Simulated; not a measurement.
# LiH: the potential curve near its minimum, part 2 of 3

Wanted for LiH: the potential curve near its minimum.

Gaussian bases. The steps go on from the part before.

**20. Bond length 1.7431 Å, PBE-D4/def2-QZVPP**

File input.yaml:

```yaml
crystal:
  periodic: [false, false, false]
  atoms:
    - { symbol: Li, position_ang: [0.0, 0.0, 0.0] }
    - { symbol: H, position_ang: [0.0, 0.0, 1.7431] }
basis:
  gaussian: { orbitals: def2-QZVPP.json }
hamiltonian:
  xc: pbe
  dispersion: d4
```

On the command line:

```bash
$ dft run input.yaml --threads 1 --pin off --max-ram 2560MiB --backend cpu --events-out ev --progress --plain --runs-dir out
```

The log of the run, cut to the lines that bear on the results:

```text
Warning: RAYON_NUM_THREADS=1 ignored (pool sized by the plan → 1); use --threads N
[...]
Functional definition: PBE
[...]
233 factors; their error is unknown
[...]
mean field -218.92219159 eV, -8.0452421502 hartree, gradient 8.6e-6 eV, S^2 0.000000; 0 other end points of the search recorded, 0 dependent functions left out
reference -218.92224047 eV, -8.0452439464 hartree; 2, 2 occupied and 63, 63 virtual orbitals, 233 factors
Total energy: -218.93378527 eV, -8.0456682099 hartree
```

It took 0.59 s on 1 thread of Arm Neoverse N1, shared host; peak memory 0.071 GiB.

**21. Bond length 1.8231 Å, PBE-D4/def2-QZVPP**

Edit input.yaml of step 20 so:

```diff
@@ -4,3 +4,3 @@
     - { symbol: Li, position_ang: [0.0, 0.0, 0.0] }
-    - { symbol: H, position_ang: [0.0, 0.0, 1.7431] }
+    - { symbol: H, position_ang: [0.0, 0.0, 1.8231] }
 basis:
```

On the command line:

```bash
$ dft run input.yaml --threads 1 --pin off --max-ram 2560MiB --backend cpu --events-out ev --progress --plain --runs-dir out
```

The log of the run, cut to the lines that bear on the results:

```text
Warning: RAYON_NUM_THREADS=1 ignored (pool sized by the plan → 1); use --threads N
[...]
[... 1 set-up line as earlier in the session ...]
[...]
233 factors; their error is unknown
[...]
mean field -218.85815228 eV, -8.0428887487 hartree, gradient 1.8e-5 eV, S^2 0.000000; 0 other end points of the search recorded, 0 dependent functions left out
reference -218.85820069 eV, -8.0428905278 hartree; 2, 2 occupied and 63, 63 virtual orbitals, 233 factors
Total energy: -218.87096001 eV, -8.0433594243 hartree
```

Wall time 0.58 s (1 thread of Arm Neoverse N1, shared host); peak memory 0.071 GiB.

**22. Bond length 1.4073 Å, r2SCAN-D4/def2-QZVPP**

File input.yaml:

```yaml
crystal:
  periodic: [false, false, false]
  atoms:
    - { symbol: Li, position_ang: [0.0, 0.0, 0.0] }
    - { symbol: H, position_ang: [0.0, 0.0, 1.4073] }
basis:
  gaussian: { orbitals: def2-QZVPP.json }
hamiltonian:
  xc: r2scan
  dispersion: d4
```

On the command line:

```bash
$ dft run input.yaml --threads 1 --pin off --max-ram 2560MiB --backend cpu --events-out ev --progress --plain --runs-dir out
```

The log of the run, cut to the lines that bear on the results:

```text
Warning: RAYON_NUM_THREADS=1 ignored (pool sized by the plan → 1); use --threads N
[...]
Functional definition: r2SCAN
[...]
233 factors; their error is unknown
[...]
mean field -219.38985353 eV, -8.0624284096 hartree, gradient 5.0e-5 eV, S^2 0.000000; 0 other end points of the search recorded, 0 dependent functions left out
reference -219.38987393 eV, -8.0624291591 hartree; 2, 2 occupied and 63, 63 virtual orbitals, 233 factors
Total energy: -219.39251236 eV, -8.0625261196 hartree
```

Wall time 1.5 s (1 thread of Arm Neoverse N1, shared host); peak memory 0.08 GiB.

**23. Bond length 1.4713 Å, r2SCAN-D4/def2-QZVPP**

Edit input.yaml of step 22 so:

```diff
@@ -4,3 +4,3 @@
     - { symbol: Li, position_ang: [0.0, 0.0, 0.0] }
-    - { symbol: H, position_ang: [0.0, 0.0, 1.4073] }
+    - { symbol: H, position_ang: [0.0, 0.0, 1.4713] }
 basis:
```

On the command line:

```bash
$ dft run input.yaml --threads 1 --pin off --max-ram 2560MiB --backend cpu --events-out ev --progress --plain --runs-dir out
```

The log of the run, cut to the lines that bear on the results:

```text
Warning: RAYON_NUM_THREADS=1 ignored (pool sized by the plan → 1); use --threads N
[...]
[... 1 set-up line as earlier in the session ...]
[...]
233 factors; their error is unknown
[...]
mean field -219.47939732 eV, -8.0657190831 hartree, gradient 3.3e-5 eV, S^2 0.000000; 0 other end points of the search recorded, 0 dependent functions left out
reference -219.47941766 eV, -8.0657198306 hartree; 2, 2 occupied and 63, 63 virtual orbitals, 233 factors
Total energy: -219.48196326 eV, -8.0658133795 hartree
```

It took 1.4 s on 1 thread of Arm Neoverse N1, shared host; peak memory 0.08 GiB.

**24. Bond length 1.5272 Å, r2SCAN-D4/def2-QZVPP**

Edit input.yaml of step 23 so:

```diff
@@ -4,3 +4,3 @@
     - { symbol: Li, position_ang: [0.0, 0.0, 0.0] }
-    - { symbol: H, position_ang: [0.0, 0.0, 1.4713] }
+    - { symbol: H, position_ang: [0.0, 0.0, 1.5272] }
 basis:
```

On the command line:

```bash
$ dft run input.yaml --threads 1 --pin off --max-ram 2560MiB --backend cpu --events-out ev --progress --plain --runs-dir out
```

The log of the run, cut to the lines that bear on the results:

```text
Warning: RAYON_NUM_THREADS=1 ignored (pool sized by the plan → 1); use --threads N
[...]
[... 1 set-up line as earlier in the session ...]
[...]
233 factors; their error is unknown
[...]
mean field -219.52383015 eV, -8.0673519595 hartree, gradient 4.3e-5 eV, S^2 0.000000; 0 other end points of the search recorded, 0 dependent functions left out
reference -219.52385045 eV, -8.0673527054 hartree; 2, 2 occupied and 63, 63 virtual orbitals, 233 factors
Total energy: -219.52633088 eV, -8.0674438597 hartree
```

Wall time 1.4 s (1 thread of Arm Neoverse N1, shared host); peak memory 0.081 GiB.

**25. Bond length 1.5672 Å, r2SCAN-D4/def2-QZVPP**

Edit input.yaml of step 24 so:

```diff
@@ -4,3 +4,3 @@
     - { symbol: Li, position_ang: [0.0, 0.0, 0.0] }
-    - { symbol: H, position_ang: [0.0, 0.0, 1.5272] }
+    - { symbol: H, position_ang: [0.0, 0.0, 1.5672] }
 basis:
```

On the command line:

```bash
$ dft run input.yaml --threads 1 --pin off --max-ram 2560MiB --backend cpu --events-out ev --progress --plain --runs-dir out
```

The log of the run, cut to the lines that bear on the results:

```text
Warning: RAYON_NUM_THREADS=1 ignored (pool sized by the plan → 1); use --threads N
[...]
[... 1 set-up line as earlier in the session ...]
[...]
233 factors; their error is unknown
[...]
mean field -219.53954773 eV, -8.0679295700 hartree, gradient 1.4e-5 eV, S^2 0.000000; 0 other end points of the search recorded, 0 dependent functions left out
reference -219.53956798 eV, -8.0679303140 hartree; 2, 2 occupied and 63, 63 virtual orbitals, 233 factors
Total energy: -219.54201143 eV, -8.0680201090 hartree
```

Wall time 1.5 s (1 thread of Arm Neoverse N1, shared host); peak memory 0.081 GiB.

**26. Bond length 1.5992 Å, r2SCAN-D4/def2-QZVPP**

Edit input.yaml of step 25 so:

```diff
@@ -4,3 +4,3 @@
     - { symbol: Li, position_ang: [0.0, 0.0, 0.0] }
-    - { symbol: H, position_ang: [0.0, 0.0, 1.5672] }
+    - { symbol: H, position_ang: [0.0, 0.0, 1.5992] }
 basis:
```

On the command line:

```bash
$ dft run input.yaml --threads 1 --pin off --max-ram 2560MiB --backend cpu --events-out ev --progress --plain --runs-dir out
```

The log of the run, cut to the lines that bear on the results:

```text
Warning: RAYON_NUM_THREADS=1 ignored (pool sized by the plan → 1); use --threads N
[...]
[... 1 set-up line as earlier in the session ...]
[...]
233 factors; their error is unknown
[...]
mean field -219.54378228 eV, -8.0680851865 hartree, gradient 2.6e-5 eV, S^2 0.000000; 0 other end points of the search recorded, 0 dependent functions left out
reference -219.54380247 eV, -8.0680859288 hartree; 2, 2 occupied and 63, 63 virtual orbitals, 233 factors
Total energy: -219.54622308 eV, -8.0681748846 hartree
```

It took 1.6 s on 1 thread of Arm Neoverse N1, shared host; peak memory 0.08 GiB.

**27. Bond length 1.6392 Å, r2SCAN-D4/def2-QZVPP**

Edit input.yaml of step 26 so:

```diff
@@ -4,3 +4,3 @@
     - { symbol: Li, position_ang: [0.0, 0.0, 0.0] }
-    - { symbol: H, position_ang: [0.0, 0.0, 1.5992] }
+    - { symbol: H, position_ang: [0.0, 0.0, 1.6392] }
 basis:
```

On the command line:

```bash
$ dft run input.yaml --threads 1 --pin off --max-ram 2560MiB --backend cpu --events-out ev --progress --plain --runs-dir out
```

The log of the run, cut to the lines that bear on the results:

```text
Warning: RAYON_NUM_THREADS=1 ignored (pool sized by the plan → 1); use --threads N
[...]
[... 1 set-up line as earlier in the session ...]
[...]
233 factors; their error is unknown
[...]
mean field -219.53995858 eV, -8.0679446681 hartree, gradient 2.1e-5 eV, S^2 0.000000; 0 other end points of the search recorded, 0 dependent functions left out
reference -219.53997870 eV, -8.0679454078 hartree; 2, 2 occupied and 63, 63 virtual orbitals, 233 factors
Total energy: -219.54238130 eV, -8.0680337014 hartree
```

Wall time 1.5 s (1 thread of Arm Neoverse N1, shared host); peak memory 0.08 GiB.

**28. Bond length 1.6872 Å, r2SCAN-D4/def2-QZVPP**

Edit input.yaml of step 27 so:

```diff
@@ -4,3 +4,3 @@
     - { symbol: Li, position_ang: [0.0, 0.0, 0.0] }
-    - { symbol: H, position_ang: [0.0, 0.0, 1.6392] }
+    - { symbol: H, position_ang: [0.0, 0.0, 1.6872] }
 basis:
```

On the command line:

```bash
$ dft run input.yaml --threads 1 --pin off --max-ram 2560MiB --backend cpu --events-out ev --progress --plain --runs-dir out
```

The log of the run, cut to the lines that bear on the results:

```text
Warning: RAYON_NUM_THREADS=1 ignored (pool sized by the plan → 1); use --threads N
[...]
[... 1 set-up line as earlier in the session ...]
[...]
233 factors; their error is unknown
[...]
mean field -219.52369642 eV, -8.0673470450 hartree, gradient 2.1e-5 eV, S^2 0.000000; 0 other end points of the search recorded, 0 dependent functions left out
reference -219.52371646 eV, -8.0673477814 hartree; 2, 2 occupied and 63, 63 virtual orbitals, 233 factors
Total energy: -219.52611861 eV, -8.0674360589 hartree
```

It took 1.4 s on 1 thread of Arm Neoverse N1, shared host; peak memory 0.081 GiB.

**29. Bond length 1.7431 Å, r2SCAN-D4/def2-QZVPP**

Edit input.yaml of step 28 so:

```diff
@@ -4,3 +4,3 @@
     - { symbol: Li, position_ang: [0.0, 0.0, 0.0] }
-    - { symbol: H, position_ang: [0.0, 0.0, 1.6872] }
+    - { symbol: H, position_ang: [0.0, 0.0, 1.7431] }
 basis:
```

On the command line:

```bash
$ dft run input.yaml --threads 1 --pin off --max-ram 2560MiB --backend cpu --events-out ev --progress --plain --runs-dir out
```

The log of the run, cut to the lines that bear on the results:

```text
Warning: RAYON_NUM_THREADS=1 ignored (pool sized by the plan → 1); use --threads N
[...]
[... 1 set-up line as earlier in the session ...]
[...]
233 factors; their error is unknown
[...]
mean field -219.49127190 eV, -8.0661554657 hartree, gradient 2.3e-5 eV, S^2 0.000000; 0 other end points of the search recorded, 0 dependent functions left out
reference -219.49129183 eV, -8.0661561980 hartree; 2, 2 occupied and 63, 63 virtual orbitals, 233 factors
Total energy: -219.49374051 eV, -8.0662461855 hartree
```

It took 1.4 s on 1 thread of Arm Neoverse N1, shared host; peak memory 0.081 GiB.

**30. Bond length 1.8231 Å, r2SCAN-D4/def2-QZVPP**

Edit input.yaml of step 29 so:

```diff
@@ -4,3 +4,3 @@
     - { symbol: Li, position_ang: [0.0, 0.0, 0.0] }
-    - { symbol: H, position_ang: [0.0, 0.0, 1.7431] }
+    - { symbol: H, position_ang: [0.0, 0.0, 1.8231] }
 basis:
```

On the command line:

```bash
$ dft run input.yaml --threads 1 --pin off --max-ram 2560MiB --backend cpu --events-out ev --progress --plain --runs-dir out
```

The log of the run, cut to the lines that bear on the results:

```text
Warning: RAYON_NUM_THREADS=1 ignored (pool sized by the plan → 1); use --threads N
[...]
[... 1 set-up line as earlier in the session ...]
[...]
233 factors; their error is unknown
[...]
mean field -219.42460502 eV, -8.0637055030 hartree, gradient 1.6e-5 eV, S^2 0.000000; 0 other end points of the search recorded, 0 dependent functions left out
reference -219.42462477 eV, -8.0637062291 hartree; 2, 2 occupied and 63, 63 virtual orbitals, 233 factors
Total energy: -219.42733593 eV, -8.0638058624 hartree
```

Wall time 1.3 s (1 thread of Arm Neoverse N1, shared host); peak memory 0.08 GiB.

**31. Bond length 1.4073 Å, B3LYP-D4/def2-QZVPP**

File input.yaml:

```yaml
crystal:
  periodic: [false, false, false]
  atoms:
    - { symbol: Li, position_ang: [0.0, 0.0, 0.0] }
    - { symbol: H, position_ang: [0.0, 0.0, 1.4073] }
basis:
  gaussian: { orbitals: def2-QZVPP.json }
hamiltonian:
  xc: { name: B3LYP }
  dispersion: d4
```

On the command line:

```bash
$ dft run input.yaml --threads 1 --pin off --max-ram 2560MiB --backend cpu --events-out ev --progress --plain --runs-dir out
```

The log of the run, cut to the lines that bear on the results:

```text
Warning: RAYON_NUM_THREADS=1 ignored (pool sized by the plan → 1); use --threads N
[...]
Functional definition: B3LYP
[...]
233 factors; their error is unknown
[...]
mean field -219.96188145 eV, -8.0834500476 hartree, gradient 4.3e-5 eV, S^2 0.000000; 0 other end points of the search recorded, 0 dependent functions left out
reference -219.96209114 eV, -8.0834577537 hartree; 2, 2 occupied and 63, 63 virtual orbitals, 233 factors
Total energy: -219.98267261 eV, -8.0842141087 hartree
```

Wall time 0.77 s (1 thread of Arm Neoverse N1, shared host); peak memory 0.072 GiB.

**32. Bond length 1.4713 Å, B3LYP-D4/def2-QZVPP**

Edit input.yaml of step 31 so:

```diff
@@ -4,3 +4,3 @@
     - { symbol: Li, position_ang: [0.0, 0.0, 0.0] }
-    - { symbol: H, position_ang: [0.0, 0.0, 1.4073] }
+    - { symbol: H, position_ang: [0.0, 0.0, 1.4713] }
 basis:
```

On the command line:

```bash
$ dft run input.yaml --threads 1 --pin off --max-ram 2560MiB --backend cpu --events-out ev --progress --plain --runs-dir out
```

The log of the run, cut to the lines that bear on the results:

```text
Warning: RAYON_NUM_THREADS=1 ignored (pool sized by the plan → 1); use --threads N
[...]
[... 1 set-up line as earlier in the session ...]
[...]
233 factors; their error is unknown
[...]
mean field -220.04484503 eV, -8.0864989031 hartree, gradient 4.2e-5 eV, S^2 0.000000; 0 other end points of the search recorded, 0 dependent functions left out
reference -220.04505394 eV, -8.0865065805 hartree; 2, 2 occupied and 63, 63 virtual orbitals, 233 factors
Total energy: -220.06490353 eV, -8.0872360393 hartree
```

It took 0.77 s on 1 thread of Arm Neoverse N1, shared host; peak memory 0.072 GiB.

**33. Bond length 1.5272 Å, B3LYP-D4/def2-QZVPP**

Edit input.yaml of step 32 so:

```diff
@@ -4,3 +4,3 @@
     - { symbol: Li, position_ang: [0.0, 0.0, 0.0] }
-    - { symbol: H, position_ang: [0.0, 0.0, 1.4713] }
+    - { symbol: H, position_ang: [0.0, 0.0, 1.5272] }
 basis:
```

On the command line:

```bash
$ dft run input.yaml --threads 1 --pin off --max-ram 2560MiB --backend cpu --events-out ev --progress --plain --runs-dir out
```

The log of the run, cut to the lines that bear on the results:

```text
Warning: RAYON_NUM_THREADS=1 ignored (pool sized by the plan → 1); use --threads N
[...]
[... 1 set-up line as earlier in the session ...]
[...]
233 factors; their error is unknown
[...]
mean field -220.08397191 eV, -8.0879367894 hartree, gradient 3.9e-5 eV, S^2 0.000000; 0 other end points of the search recorded, 0 dependent functions left out
reference -220.08418016 eV, -8.0879444426 hartree; 2, 2 occupied and 63, 63 virtual orbitals, 233 factors
Total energy: -220.10351341 eV, -8.0886549264 hartree
```

Run time: 0.72 s. Hardware: 1 thread of Arm Neoverse N1, shared host; peak memory 0.072 GiB.

**34. Bond length 1.5672 Å, B3LYP-D4/def2-QZVPP**

Edit input.yaml of step 33 so:

```diff
@@ -4,3 +4,3 @@
     - { symbol: Li, position_ang: [0.0, 0.0, 0.0] }
-    - { symbol: H, position_ang: [0.0, 0.0, 1.5272] }
+    - { symbol: H, position_ang: [0.0, 0.0, 1.5672] }
 basis:
```

On the command line:

```bash
$ dft run input.yaml --threads 1 --pin off --max-ram 2560MiB --backend cpu --events-out ev --progress --plain --runs-dir out
```

The log of the run, cut to the lines that bear on the results:

```text
Warning: RAYON_NUM_THREADS=1 ignored (pool sized by the plan → 1); use --threads N
[...]
[... 1 set-up line as earlier in the session ...]
[...]
233 factors; their error is unknown
[...]
mean field -220.09612911 eV, -8.0883835583 hartree, gradient 3.5e-5 eV, S^2 0.000000; 0 other end points of the search recorded, 0 dependent functions left out
reference -220.09633693 eV, -8.0883911956 hartree; 2, 2 occupied and 63, 63 virtual orbitals, 233 factors
Total energy: -220.11537492 eV, -8.0890908288 hartree
```

Run time: 0.71 s. Hardware: 1 thread of Arm Neoverse N1, shared host; peak memory 0.072 GiB.

**35. Bond length 1.5992 Å, B3LYP-D4/def2-QZVPP**

Edit input.yaml of step 34 so:

```diff
@@ -4,3 +4,3 @@
     - { symbol: Li, position_ang: [0.0, 0.0, 0.0] }
-    - { symbol: H, position_ang: [0.0, 0.0, 1.5672] }
+    - { symbol: H, position_ang: [0.0, 0.0, 1.5992] }
 basis:
```

On the command line:

```bash
$ dft run input.yaml --threads 1 --pin off --max-ram 2560MiB --backend cpu --events-out ev --progress --plain --runs-dir out
```

The log of the run, cut to the lines that bear on the results:

```text
Warning: RAYON_NUM_THREADS=1 ignored (pool sized by the plan → 1); use --threads N
[...]
[... 1 set-up line as earlier in the session ...]
[...]
233 factors; their error is unknown
[...]
mean field -220.09766499 eV, -8.0884400007 hartree, gradient 3.3e-5 eV, S^2 0.000000; 0 other end points of the search recorded, 0 dependent functions left out
reference -220.09787249 eV, -8.0884476264 hartree; 2, 2 occupied and 63, 63 virtual orbitals, 233 factors
Total energy: -220.11672629 eV, -8.0891404908 hartree
```

Wall time 0.73 s (1 thread of Arm Neoverse N1, shared host); peak memory 0.072 GiB.

**36. Bond length 1.6392 Å, B3LYP-D4/def2-QZVPP**

Edit input.yaml of step 35 so:

```diff
@@ -4,3 +4,3 @@
     - { symbol: Li, position_ang: [0.0, 0.0, 0.0] }
-    - { symbol: H, position_ang: [0.0, 0.0, 1.5992] }
+    - { symbol: H, position_ang: [0.0, 0.0, 1.6392] }
 basis:
```

On the command line:

```bash
$ dft run input.yaml --threads 1 --pin off --max-ram 2560MiB --backend cpu --events-out ev --progress --plain --runs-dir out
```

The log of the run, cut to the lines that bear on the results:

```text
Warning: RAYON_NUM_THREADS=1 ignored (pool sized by the plan → 1); use --threads N
[...]
[... 1 set-up line as earlier in the session ...]
[...]
233 factors; their error is unknown
[...]
mean field -220.09061177 eV, -8.0881807997 hartree, gradient 2.5e-5 eV, S^2 0.000000; 0 other end points of the search recorded, 0 dependent functions left out
reference -220.09081891 eV, -8.0881884122 hartree; 2, 2 occupied and 63, 63 virtual orbitals, 233 factors
Total energy: -220.10952353 eV, -8.0888757943 hartree
```

Run time: 0.67 s. Hardware: 1 thread of Arm Neoverse N1, shared host; peak memory 0.072 GiB.

**37. Bond length 1.6872 Å, B3LYP-D4/def2-QZVPP**

Edit input.yaml of step 36 so:

```diff
@@ -4,3 +4,3 @@
     - { symbol: Li, position_ang: [0.0, 0.0, 0.0] }
-    - { symbol: H, position_ang: [0.0, 0.0, 1.6392] }
+    - { symbol: H, position_ang: [0.0, 0.0, 1.6872] }
 basis:
```

On the command line:

```bash
$ dft run input.yaml --threads 1 --pin off --max-ram 2560MiB --backend cpu --events-out ev --progress --plain --runs-dir out
```

The log of the run, cut to the lines that bear on the results:

```text
Warning: RAYON_NUM_THREADS=1 ignored (pool sized by the plan → 1); use --threads N
[...]
[... 1 set-up line as earlier in the session ...]
[...]
233 factors; their error is unknown
[...]
mean field -220.07073362 eV, -8.0874502912 hartree, gradient 2.4e-5 eV, S^2 0.000000; 0 other end points of the search recorded, 0 dependent functions left out
reference -220.07094039 eV, -8.0874578897 hartree; 2, 2 occupied and 63, 63 virtual orbitals, 233 factors
Total energy: -220.08962923 eV, -8.0881446920 hartree
```

It took 0.69 s on 1 thread of Arm Neoverse N1, shared host; peak memory 0.072 GiB.

**38. Bond length 1.7431 Å, B3LYP-D4/def2-QZVPP**

Edit input.yaml of step 37 so:

```diff
@@ -4,3 +4,3 @@
     - { symbol: Li, position_ang: [0.0, 0.0, 0.0] }
-    - { symbol: H, position_ang: [0.0, 0.0, 1.6872] }
+    - { symbol: H, position_ang: [0.0, 0.0, 1.7431] }
 basis:
```

On the command line:

```bash
$ dft run input.yaml --threads 1 --pin off --max-ram 2560MiB --backend cpu --events-out ev --progress --plain --runs-dir out
```

The log of the run, cut to the lines that bear on the results:

```text
Warning: RAYON_NUM_THREADS=1 ignored (pool sized by the plan → 1); use --threads N
[...]
[... 1 set-up line as earlier in the session ...]
[...]
233 factors; their error is unknown
[...]
mean field -220.03438376 eV, -8.0861144585 hartree, gradient 3.0e-5 eV, S^2 0.000000; 0 other end points of the search recorded, 0 dependent functions left out
reference -220.03459015 eV, -8.0861220431 hartree; 2, 2 occupied and 63, 63 virtual orbitals, 233 factors
Total energy: -220.05362353 eV, -8.0868215070 hartree
```

Run time: 0.74 s. Hardware: 1 thread of Arm Neoverse N1, shared host; peak memory 0.072 GiB.

**39. Bond length 1.8231 Å, B3LYP-D4/def2-QZVPP**

Edit input.yaml of step 38 so:

```diff
@@ -4,3 +4,3 @@
     - { symbol: Li, position_ang: [0.0, 0.0, 0.0] }
-    - { symbol: H, position_ang: [0.0, 0.0, 1.7431] }
+    - { symbol: H, position_ang: [0.0, 0.0, 1.8231] }
 basis:
```

On the command line:

```bash
$ dft run input.yaml --threads 1 --pin off --max-ram 2560MiB --backend cpu --events-out ev --progress --plain --runs-dir out
```

The log of the run, cut to the lines that bear on the results:

```text
Warning: RAYON_NUM_THREADS=1 ignored (pool sized by the plan → 1); use --threads N
[...]
[... 1 set-up line as earlier in the session ...]
[...]
233 factors; their error is unknown
[...]
mean field -219.96264763 eV, -8.0834782043 hartree, gradient 1.6e-5 eV, S^2 0.000000; 0 other end points of the search recorded, 0 dependent functions left out
reference -219.96285358 eV, -8.0834857730 hartree; 2, 2 occupied and 63, 63 virtual orbitals, 233 factors
Total energy: -219.98389255 eV, -8.0842589406 hartree
```

Run time: 0.79 s. Hardware: 1 thread of Arm Neoverse N1, shared host; peak memory 0.072 GiB.

(Continued in part 3 of 3.)
